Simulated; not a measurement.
# KBr: the potential curve near its minimum, part 3 of 3

Aim: the potential curve near its minimum, for KBr, with the cost of each level.

Gaussian bases. The steps go on from the part before.

### 28 Bond length 3.0047 Å, r2SCAN-D4/def2-QZVPP

input.yaml

```yaml
crystal:
  periodic: [false, false, false]
  atoms:
    - { symbol: K, position_ang: [0.0, 0.0, 0.0] }
    - { symbol: Br, position_ang: [0.0, 0.0, 3.0047] }
basis:
  gaussian: { orbitals: def2-QZVPP.json }
hamiltonian:
  xc: r2scan
  dispersion: d4
```

On the command line:

```
dft run input.yaml --threads 2 --pin off --max-ram 5120MiB --backend cpu --events-out ev --progress --plain --runs-dir out
```

The log of the run (excerpt; [...] marks lines left out):

```text
Warning: RAYON_NUM_THREADS=2 ignored (pool sized by the plan → 2); use --threads N
[...]
Functional definition: r2SCAN
[...]
888 factors; their error is unknown
[...]
mean field -86373.78687347 eV, -3174.1781213446 hartree, gradient 2.4e-5 eV, S^2 0.000000; 0 other end points of the search recorded, 0 dependent functions left out
reference -86373.78690065 eV, -3174.1781223432 hartree; 27, 27 occupied and 132, 132 virtual orbitals, 888 factors
Total energy: -86373.79058779 eV, -3174.1782578432 hartree
```

It took 5.2 s on 2 threads of Intel Xeon at 2.50GHz (Skylake/Cascade Lake), shared host; peak memory 0.21 GiB.

### 29 Bond length 3.1044 Å, r2SCAN-D4/def2-QZVPP

Edit input.yaml of step 28 so:

```diff
@@ -4,3 +4,3 @@
     - { symbol: K, position_ang: [0.0, 0.0, 0.0] }
-    - { symbol: Br, position_ang: [0.0, 0.0, 3.0047] }
+    - { symbol: Br, position_ang: [0.0, 0.0, 3.1044] }
 basis:
```

On the command line:

```
dft run input.yaml --threads 2 --pin off --max-ram 5120MiB --backend cpu --events-out ev --progress --plain --runs-dir out
```

The log of the run (excerpt; [...] marks lines left out):

```text
Warning: RAYON_NUM_THREADS=2 ignored (pool sized by the plan → 2); use --threads N
[...]
[... 1 set-up line as earlier in the session ...]
[...]
888 factors; their error is unknown
[...]
mean field -86373.72202544 eV, -3174.1757382234 hartree, gradient 3.2e-5 eV, S^2 0.000000; 0 other end points of the search recorded, 0 dependent functions left out
reference -86373.72205387 eV, -3174.1757392680 hartree; 27, 27 occupied and 132, 132 virtual orbitals, 888 factors
Total energy: -86373.72576686 eV, -3174.1758757179 hartree
```

Wall time 5.4 s (2 threads of Intel Xeon at 2.50GHz (Skylake/Cascade Lake), shared host); peak memory 0.21 GiB.

### 30 Bond length 3.2468 Å, r2SCAN-D4/def2-QZVPP

Edit input.yaml of step 29 so:

```diff
@@ -4,3 +4,3 @@
     - { symbol: K, position_ang: [0.0, 0.0, 0.0] }
-    - { symbol: Br, position_ang: [0.0, 0.0, 3.1044] }
+    - { symbol: Br, position_ang: [0.0, 0.0, 3.2468] }
 basis:
```

On the command line:

```
dft run input.yaml --threads 2 --pin off --max-ram 5120MiB --backend cpu --events-out ev --progress --plain --runs-dir out
```

The log of the run (excerpt; [...] marks lines left out):

```text
Warning: RAYON_NUM_THREADS=2 ignored (pool sized by the plan → 2); use --threads N
[...]
[... 1 set-up line as earlier in the session ...]
[...]
888 factors; their error is unknown
[...]
mean field -86373.60114775 eV, -3174.1712960503 hartree, gradient 2.8e-5 eV, S^2 0.000000; 0 other end points of the search recorded, 0 dependent functions left out
reference -86373.60117782 eV, -3174.1712971554 hartree; 27, 27 occupied and 132, 132 virtual orbitals, 888 factors
Total energy: -86373.60498857 eV, -3174.1714371978 hartree
```

Wall time 6.2 s (2 threads of Intel Xeon at 2.50GHz (Skylake/Cascade Lake), shared host); peak memory 0.21 GiB.

### 31 Bond length 2.5063 Å, B3LYP-D4/def2-QZVPP

input.yaml

```yaml
crystal:
  periodic: [false, false, false]
  atoms:
    - { symbol: K, position_ang: [0.0, 0.0, 0.0] }
    - { symbol: Br, position_ang: [0.0, 0.0, 2.5063] }
basis:
  gaussian: { orbitals: def2-QZVPP.json }
hamiltonian:
  xc: { name: B3LYP }
  dispersion: d4
```

On the command line:

```
dft run input.yaml --threads 2 --pin off --max-ram 5120MiB --backend cpu --events-out ev --progress --plain --runs-dir out
```

The log of the run (excerpt; [...] marks lines left out):

```text
Warning: RAYON_NUM_THREADS=2 ignored (pool sized by the plan → 2); use --threads N
[...]
Functional definition: B3LYP
[...]
977 factors; their error is unknown
[...]
mean field -86376.03163763 eV, -3174.2606149058 hartree, gradient 9.9e-6 eV, S^2 0.000000; 0 other end points of the search recorded, 0 dependent functions left out
reference -86376.03187158 eV, -3174.2606235034 hartree; 27, 27 occupied and 132, 132 virtual orbitals, 977 factors
Total energy: -86376.07018380 eV, -3174.2620314515 hartree
```

Wall time 6.2 s (2 threads of Intel Xeon at 2.50GHz (Skylake/Cascade Lake), shared host); peak memory 0.35 GiB.

### 32 Bond length 2.6202 Å, B3LYP-D4/def2-QZVPP

Edit input.yaml of step 31 so:

```diff
@@ -4,3 +4,3 @@
     - { symbol: K, position_ang: [0.0, 0.0, 0.0] }
-    - { symbol: Br, position_ang: [0.0, 0.0, 2.5063] }
+    - { symbol: Br, position_ang: [0.0, 0.0, 2.6202] }
 basis:
```

On the command line:

```
dft run input.yaml --threads 2 --pin off --max-ram 5120MiB --backend cpu --events-out ev --progress --plain --runs-dir out
```

The log of the run (excerpt; [...] marks lines left out):

```text
Warning: RAYON_NUM_THREADS=2 ignored (pool sized by the plan → 2); use --threads N
[...]
[... 1 set-up line as earlier in the session ...]
[...]
977 factors; their error is unknown
[...]
mean field -86376.27428640 eV, -3174.2695320835 hartree, gradient 7.3e-5 eV, S^2 0.000000; 0 other end points of the search recorded, 0 dependent functions left out
reference -86376.27452496 eV, -3174.2695408506 hartree; 27, 27 occupied and 132, 132 virtual orbitals, 977 factors
Total energy: -86376.31267967 eV, -3174.2709430103 hartree
```

Run time: 5.3 s. Hardware: 2 threads of Intel Xeon at 2.50GHz (Skylake/Cascade Lake), shared host; peak memory 0.35 GiB.

### 33 Bond length 2.7199 Å, B3LYP-D4/def2-QZVPP

Edit input.yaml of step 32 so:

```diff
@@ -4,3 +4,3 @@
     - { symbol: K, position_ang: [0.0, 0.0, 0.0] }
-    - { symbol: Br, position_ang: [0.0, 0.0, 2.6202] }
+    - { symbol: Br, position_ang: [0.0, 0.0, 2.7199] }
 basis:
```

On the command line:

```
dft run input.yaml --threads 2 --pin off --max-ram 5120MiB --backend cpu --events-out ev --progress --plain --runs-dir out
```

The log of the run (excerpt; [...] marks lines left out):

```text
Warning: RAYON_NUM_THREADS=2 ignored (pool sized by the plan → 2); use --threads N
[...]
[... 1 set-up line as earlier in the session ...]
[...]
977 factors; their error is unknown
[...]
mean field -86376.38538640 eV, -3174.2736149334 hartree, gradient 1.3e-5 eV, S^2 0.000000; 0 other end points of the search recorded, 0 dependent functions left out
reference -86376.38562909 eV, -3174.2736238520 hartree; 27, 27 occupied and 132, 132 virtual orbitals, 977 factors
Total energy: -86376.42362316 eV, -3174.2750201085 hartree
```

It took 5.4 s on 2 threads of Intel Xeon at 2.50GHz (Skylake/Cascade Lake), shared host; peak memory 0.35 GiB.

### 34 Bond length 2.7911 Å, B3LYP-D4/def2-QZVPP

Edit input.yaml of step 33 so:

```diff
@@ -4,3 +4,3 @@
     - { symbol: K, position_ang: [0.0, 0.0, 0.0] }
-    - { symbol: Br, position_ang: [0.0, 0.0, 2.7199] }
+    - { symbol: Br, position_ang: [0.0, 0.0, 2.7911] }
 basis:
```

On the command line:

```
dft run input.yaml --threads 2 --pin off --max-ram 5120MiB --backend cpu --events-out ev --progress --plain --runs-dir out
```

The log of the run (excerpt; [...] marks lines left out):

```text
Warning: RAYON_NUM_THREADS=2 ignored (pool sized by the plan → 2); use --threads N
[...]
[... 1 set-up line as earlier in the session ...]
[...]
977 factors; their error is unknown
[...]
mean field -86376.42213206 eV, -3174.2749653113 hartree, gradient 1.4e-5 eV, S^2 0.000000; 0 other end points of the search recorded, 0 dependent functions left out
reference -86376.42237769 eV, -3174.2749743380 hartree; 27, 27 occupied and 132, 132 virtual orbitals, 977 factors
Total energy: -86376.46024817 eV, -3174.2763660527 hartree
```

Run time: 5.5 s. Hardware: 2 threads of Intel Xeon at 2.50GHz (Skylake/Cascade Lake), shared host; peak memory 0.34 GiB.

### 35 Bond length 2.848 Å, B3LYP-D4/def2-QZVPP

Edit input.yaml of step 34 so:

```diff
@@ -4,3 +4,3 @@
     - { symbol: K, position_ang: [0.0, 0.0, 0.0] }
-    - { symbol: Br, position_ang: [0.0, 0.0, 2.7911] }
+    - { symbol: Br, position_ang: [0.0, 0.0, 2.848] }
 basis:
```

On the command line:

```
dft run input.yaml --threads 2 --pin off --max-ram 5120MiB --backend cpu --events-out ev --progress --plain --runs-dir out
```

The log of the run (excerpt; [...] marks lines left out):

```text
Warning: RAYON_NUM_THREADS=2 ignored (pool sized by the plan → 2); use --threads N
[...]
[... 1 set-up line as earlier in the session ...]
[...]
977 factors; their error is unknown
[...]
mean field -86376.43165839 eV, -3174.2753153977 hartree, gradient 1.5e-5 eV, S^2 0.000000; 0 other end points of the search recorded, 0 dependent functions left out
reference -86376.43190633 eV, -3174.2753245092 hartree; 27, 27 occupied and 132, 132 virtual orbitals, 977 factors
Total energy: -86376.46967743 eV, -3174.2767125714 hartree
```

Run time: 5.2 s. Hardware: 2 threads of Intel Xeon at 2.50GHz (Skylake/Cascade Lake), shared host; peak memory 0.35 GiB.

### 36 Bond length 2.9192 Å, B3LYP-D4/def2-QZVPP

Edit input.yaml of step 35 so:

```diff
@@ -4,3 +4,3 @@
     - { symbol: K, position_ang: [0.0, 0.0, 0.0] }
-    - { symbol: Br, position_ang: [0.0, 0.0, 2.848] }
+    - { symbol: Br, position_ang: [0.0, 0.0, 2.9192] }
 basis:
```

On the command line:

```
dft run input.yaml --threads 2 --pin off --max-ram 5120MiB --backend cpu --events-out ev --progress --plain --runs-dir out
```

The log of the run (excerpt; [...] marks lines left out):

```text
Warning: RAYON_NUM_THREADS=2 ignored (pool sized by the plan → 2); use --threads N
[...]
[... 1 set-up line as earlier in the session ...]
[...]
977 factors; their error is unknown
[...]
mean field -86376.42371095 eV, -3174.2750233347 hartree, gradient 1.7e-5 eV, S^2 0.000000; 0 other end points of the search recorded, 0 dependent functions left out
reference -86376.42396168 eV, -3174.2750325487 hartree; 27, 27 occupied and 132, 132 virtual orbitals, 977 factors
Total energy: -86376.46161691 eV, -3174.2764163529 hartree
```

Wall time 5.3 s (2 threads of Intel Xeon at 2.50GHz (Skylake/Cascade Lake), shared host); peak memory 0.35 GiB.

### 37 Bond length 3.0047 Å, B3LYP-D4/def2-QZVPP

Edit input.yaml of step 36 so:

```diff
@@ -4,3 +4,3 @@
     - { symbol: K, position_ang: [0.0, 0.0, 0.0] }
-    - { symbol: Br, position_ang: [0.0, 0.0, 2.9192] }
+    - { symbol: Br, position_ang: [0.0, 0.0, 3.0047] }
 basis:
```

On the command line:

```
dft run input.yaml --threads 2 --pin off --max-ram 5120MiB --backend cpu --events-out ev --progress --plain --runs-dir out
```

The log of the run (excerpt; [...] marks lines left out):

```text
Warning: RAYON_NUM_THREADS=2 ignored (pool sized by the plan → 2); use --threads N
[...]
[... 1 set-up line as earlier in the session ...]
[...]
977 factors; their error is unknown
[...]
mean field -86376.39129474 eV, -3174.2738320608 hartree, gradient 1.9e-5 eV, S^2 0.000000; 0 other end points of the search recorded, 0 dependent functions left out
reference -86376.39154861 eV, -3174.2738413902 hartree; 27, 27 occupied and 132, 132 virtual orbitals, 977 factors
Total energy: -86376.42910111 eV, -3174.2752214194 hartree
```

Run time: 4.9 s. Hardware: 2 threads of Intel Xeon at 2.50GHz (Skylake/Cascade Lake), shared host; peak memory 0.34 GiB.

### 38 Bond length 3.1044 Å, B3LYP-D4/def2-QZVPP

Edit input.yaml of step 37 so:

```diff
@@ -4,3 +4,3 @@
     - { symbol: K, position_ang: [0.0, 0.0, 0.0] }
-    - { symbol: Br, position_ang: [0.0, 0.0, 3.0047] }
+    - { symbol: Br, position_ang: [0.0, 0.0, 3.1044] }
 basis:
```

On the command line:

```
dft run input.yaml --threads 2 --pin off --max-ram 5120MiB --backend cpu --events-out ev --progress --plain --runs-dir out
```

The log of the run (excerpt; [...] marks lines left out):

```text
Warning: RAYON_NUM_THREADS=2 ignored (pool sized by the plan → 2); use --threads N
[...]
[... 1 set-up line as earlier in the session ...]
[...]
977 factors; their error is unknown
[...]
mean field -86376.33024954 eV, -3174.2715886911 hartree, gradient 2.0e-5 eV, S^2 0.000000; 0 other end points of the search recorded, 0 dependent functions left out
reference -86376.33050669 eV, -3174.2715981413 hartree; 27, 27 occupied and 132, 132 virtual orbitals, 977 factors
Total energy: -86376.36805449 eV, -3174.2729779972 hartree
```

Wall time 5.3 s (2 threads of Intel Xeon at 2.50GHz (Skylake/Cascade Lake), shared host); peak memory 0.34 GiB.

### 39 Bond length 3.2468 Å, B3LYP-D4/def2-QZVPP

Edit input.yaml of step 38 so:

```diff
@@ -4,3 +4,3 @@
     - { symbol: K, position_ang: [0.0, 0.0, 0.0] }
-    - { symbol: Br, position_ang: [0.0, 0.0, 3.1044] }
+    - { symbol: Br, position_ang: [0.0, 0.0, 3.2468] }
 basis:
```

On the command line:

```
dft run input.yaml --threads 2 --pin off --max-ram 5120MiB --backend cpu --events-out ev --progress --plain --runs-dir out
```

The log of the run (excerpt; [...] marks lines left out):

```text
Warning: RAYON_NUM_THREADS=2 ignored (pool sized by the plan → 2); use --threads N
[...]
[... 1 set-up line as earlier in the session ...]
[...]
977 factors; their error is unknown
[...]
mean field -86376.21426385 eV, -3174.2673262956 hartree, gradient 2.4e-5 eV, S^2 0.000000; 0 other end points of the search recorded, 0 dependent functions left out
reference -86376.21452482 eV, -3174.2673358861 hartree; 27, 27 occupied and 132, 132 virtual orbitals, 977 factors
Total energy: -86376.25256601 eV, -3174.2687338742 hartree
```

Wall time 5 s (2 threads of Intel Xeon at 2.50GHz (Skylake/Cascade Lake), shared host); peak memory 0.34 GiB.

### 40 The levels compared

| level | K1–Br2 (Å) | rotational constants (MHz) | dipole (D) | CPU time |
| --- | --- | --- | --- | --- |
| PBE0-D4/def2-TZVPP | 2.8480 | 2388.5 | 10.60 | 23 s |

Constants are for the commonest isotopes at the equilibrium geometry; times are CPU times of the relaxations.

### 41 The curves

Energy above each level's lowest point, in eV:

| bond length (Å) | PBE0-D4/def2-QZVPP | PBE-D4/def2-QZVPP | r2SCAN-D4/def2-QZVPP | B3LYP-D4/def2-QZVPP |
| --- | --- | --- | --- | --- |
| 2.5063 | 0.3571 | 0.3559 | 0.3828 | 0.3995 |
| 2.6202 | 0.1313 | 0.1329 | 0.1462 | 0.1570 |
| 2.7199 | 0.0328 | 0.0345 | 0.0402 | 0.0461 |
| 2.7911 | 0.0039 | 0.0049 | 0.0069 | 0.0094 |
| 2.848 | 0.0000 | 0.0000 | 0.0000 | 0.0000 |
| 2.9192 | 0.0143 | 0.0127 | 0.0111 | 0.0081 |
| 3.0047 | 0.0535 | 0.0496 | 0.0470 | 0.0406 |
| 3.1044 | 0.1214 | 0.1144 | 0.1118 | 0.1016 |
| 3.2468 | 0.2453 | 0.2336 | 0.2326 | 0.2171 |

From a polynomial through each level's points:

| level | re (Å) | ωe (cm⁻¹) | CPU time of the points |
| --- | --- | --- | --- |
| PBE0-D4/def2-QZVPP | 2.8339 | 215 | 77 s |
| PBE-D4/def2-QZVPP | 2.8382 | 212 | 48 s |
| r2SCAN-D4/def2-QZVPP | 2.8453 | 214 | 87 s |
| B3LYP-D4/def2-QZVPP | 2.8553 | 211 | 87 s |

### 42 Outcome

The summary covers parts 1 to 3.

| quantity | value |
| --- | --- |
| K1–Br2 at PBE0-D4/def2-TZVPP | 2.848 Å |
| re, B3LYP-D4/def2-QZVPP | 2.8553 Å |
| ωe, B3LYP-D4/def2-QZVPP | 211 cm⁻¹ |

In words: A measured dipole moment of BrK is 10.6281 D (Liu, Meijer, Perez-Rios, Phys. Chem. Chem. Phys. 22 (2020) 24191); the calculated 10.60 D misses it by -0.2 %. That is PBE0-D4/def2-TZVPP. The minimum moves by 0.021 Å and the harmonic frequency by 4 cm⁻¹ across the levels.
